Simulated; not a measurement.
**RuO4 (ruthenium tetroxide): B3LYP/def2-SVP (core potential)**

Aim: the vertical ionisation energy of RuO4 (ruthenium tetroxide) at B3LYP/def2-SVP (core potential), from 2 runs. 

The calculation is run with an electronic-structure code.

4 further runs of the same task are left out: 3 that didn't finish, 1 set aside as unsound or not needed. Runs told in other sessions of the task aren't counted.

**What is known from experiment.**

The values below are for the free molecule and come from reference works.

Gas electron diffraction gives a Ru–O bond length of 1.706 Å in the tetrahedral molecule [3]. With all four bonds equivalent, this one length fixes the structure, and it can test a computed geometry to about a hundredth of an ångström.

The formation enthalpy of the gas from the elements at 298 K is −184.1 kJ/mol [1]. The matching calculation is for solid ruthenium and two O₂ molecules forming RuO₄, so any error in the computed energy of O₂ counts twice.

Photoelectron spectroscopy of the vapour places the first three bands at 12.15, 12.92 and 13.93 eV in one compilation [4], and at 12.1, 12.9 and 13.8 eV in another, which assigns all three to oxygen 2p π orbitals [2]; the assignment of the second and third is disputed. The first two agree within rounding; the third differs by about 0.1 eV. A further band, labelled 2t₂, lies at 16.10 eV [4]. The order and spacing of the bands can be compared with computed ionisation energies, but differences of 0.1 eV carry little weight.

In the electronic spectrum of the gas, two charge-transfer bands, assigned to excitation from oxygen 2p π orbitals into the empty e π* level, have maxima at 3.16 and 4.15 eV [2]. Their counterparts are computed excitation energies of dipole-allowed singlet states. The difference between ionisation energy and electron affinity is much larger, because it omits the attraction between the excited electron and the hole.

Sources

[1] a printed reference work, on thermochemical data of elements and inorganic compounds
[2] a printed reference work, on electronic spectra of transition-metal halide and oxide molecules
[3] a printed reference work, on gas-phase molecular structures of inorganic molecules
[4] a printed reference work, on photoelectron spectra of gaseous metal halides and oxides

This is context; the session makes no direct comparison.

## 1. The system as given

RuO4: 5 atoms, total charge 0, spin state singlet. SMILES: `[O]=[Ru](=[O])(=[O])=[O]`. The shape is that of a PBE0-D4/def2-TZVP optimisation.

Bond lengths: O1–Ru2 1.663 Å, Ru2–O3 1.663 Å, Ru2–O4 1.663 Å, Ru2–O5 1.663 Å. Angles: O1–Ru2–O3 109.5°, O1–Ru2–O4 109.5°, O1–Ru2–O5 109.5°, O3–Ru2–O4 109.5°, O3–Ru2–O5 109.5°, O4–Ru2–O5 109.5°.

## 2. The energy at B3LYP/def2-SVP (core potential)

File input.yaml:

```yaml
crystal:
  periodic: [false, false, false]
  atoms:
    - {symbol: O, position_ang: [-0.839900, -0.286700, 1.406400]}
    - {symbol: Ru, position_ang: [0.000000, 0.000000, 0.000000]}
    - {symbol: O, position_ang: [1.399200, -0.898800, -0.003100]}
    - {symbol: O, position_ang: [-0.938400, -0.430700, -1.303700]}
    - {symbol: O, position_ang: [0.379100, 1.616200, -0.099600]}
basis:
  gaussian:
    orbitals: def2-SVP
hamiltonian:
  xc: {name: B3LYP}
accuracy: high
output: {orbitals: {seedname: orbitals}}
```

Run with:

```sh
$ dft run input.yaml --threads 1 --pin off --max-ram 3480MiB --events-out events.jsonl --progress --plain --runs-dir runs
```

Output:

```text
Warning: RAYON_NUM_THREADS=1 ignored (pool sized by the plan → 1); use --threads N
Functional definition: B3LYP
  name "B3LYP"
  parameter a0 = 0.2
  parameter ax = 0.72
  parameter ac = 0.81
  exchange = (1 - a0 - ax)*slater_x + ax*b88_x + a0*exact_x
  correlation = (1 - ac)*vwn_rpa_c + ac*lyp_c
1901 factors; integrals over basis functions are off by at most 2.8e-9 eV
mean field evaluation 1: about -10733.1997 eV, gradient 1.3e2 eV
mean field evaluation 2: about -10573.0469 eV, gradient 2.9e2 eV
mean field evaluation 4: about -10761.4392 eV, gradient 1.3e1 eV
mean field evaluation 8: about -10761.9345 eV, gradient 7.0e-1 eV
mean field evaluation 16: about -10761.9354 eV, gradient 6.3e-5 eV
mean field -10761.93538297 eV, -395.4938306223 hartree, gradient 9.3e-8 eV, S^2 0.000000; 0 other end points of the search recorded, 0 dependent functions left out
reference -10761.93542288 eV, -395.4938320889 hartree; 24, 24 occupied and 63, 63 virtual orbitals, 1901 factors
Total energy: -10761.93542288 eV, -395.4938320889 hartree
```

Wall time 8.4 s (1 thread of Arm Neoverse V2, shared host); peak memory 0.3 GiB.

## 3. The doublet cation, same level

input.yaml: that of step 2 with these lines changed.

```diff
@@ -11,5 +11,10 @@
     orbitals: def2-SVP
+total_charge: 1
+accuracy: high
+output:
+  orbitals: {seedname: orbitals}
+magnetization:
+  spin_polarized: true
+  initial_magnetization: 1
 hamiltonian:
   xc: {name: B3LYP}
-accuracy: high
-output: {orbitals: {seedname: orbitals}}
```

Run with:

```sh
$ dft run input.yaml --threads 1 --pin off --max-ram 3480MiB --events-out events.jsonl --progress --plain --runs-dir runs
```

Output, shortened:

```text
Warning: RAYON_NUM_THREADS=1 ignored (pool sized by the plan → 1); use --threads N
[... 7 set-up lines as earlier in the session ...]
1900 factors; integrals over basis functions are off by at most 2.8e-9 eV
mean field evaluation 1: about -10728.2926 eV, gradient 8.0e1 eV
mean field evaluation 2: about -10574.0975 eV, gradient 2.0e2 eV
mean field evaluation 4: about -10741.4041 eV, gradient 4.4e1 eV
mean field evaluation 8: about -10748.9379 eV, gradient 4.0e0 eV
mean field evaluation 16: about -10749.3006 eV, gradient 1.2e0 eV
mean field evaluation 32: about -10749.3209 eV, gradient 9.7e-3 eV
mean field evaluation 64: about -10749.2782 eV, gradient 6.9e-1 eV
mean field -10749.32725841 eV, -395.0304905909 hartree, gradient 1.5e-8 eV, S^2 0.877750; 6 other end points of the search recorded, 0 dependent functions left out
reference -10749.32730095 eV, -395.0304921543 hartree; 24, 23 occupied and 63, 64 virtual orbitals, 1900 factors
Total energy: -10749.32730095 eV, -395.0304921543 hartree
```

It took 73 s on 1 thread of Arm Neoverse V2, shared host; peak memory 0.45 GiB.

## 4. Summary of results

At B3LYP/def2-SVP (core potential):

| quantity | value |
| --- | --- |
| singlet RuO4: total energy | -395.49383 Eh |
| singlet RuO4: HOMO energy | -10.16 eV |
| singlet RuO4: LUMO energy | -5.16 eV |
| singlet RuO4: HOMO–LUMO gap | 4.99 eV |
| doublet cation: total energy | -395.03049 Eh |
| doublet cation: HOMO energy (highest over α and β) | -17.12 eV |
| doublet cation: LUMO energy (lowest over α and β) | -14.98 eV |
| doublet cation: ⟨S²⟩ | 0.878 |
| vertical ionisation energy (to the doublet cation) | 12.608 eV |

What this shows: Removing an electron at fixed nuclei costs 12.61 eV (1216 kJ/mol). The negative HOMO energy of the first species, 10.16 eV, lies 2.45 eV below that difference. ⟨S²⟩ (doublet cation) is 0.88 where a pure doublet has 0.75: the reference is spin-contaminated.
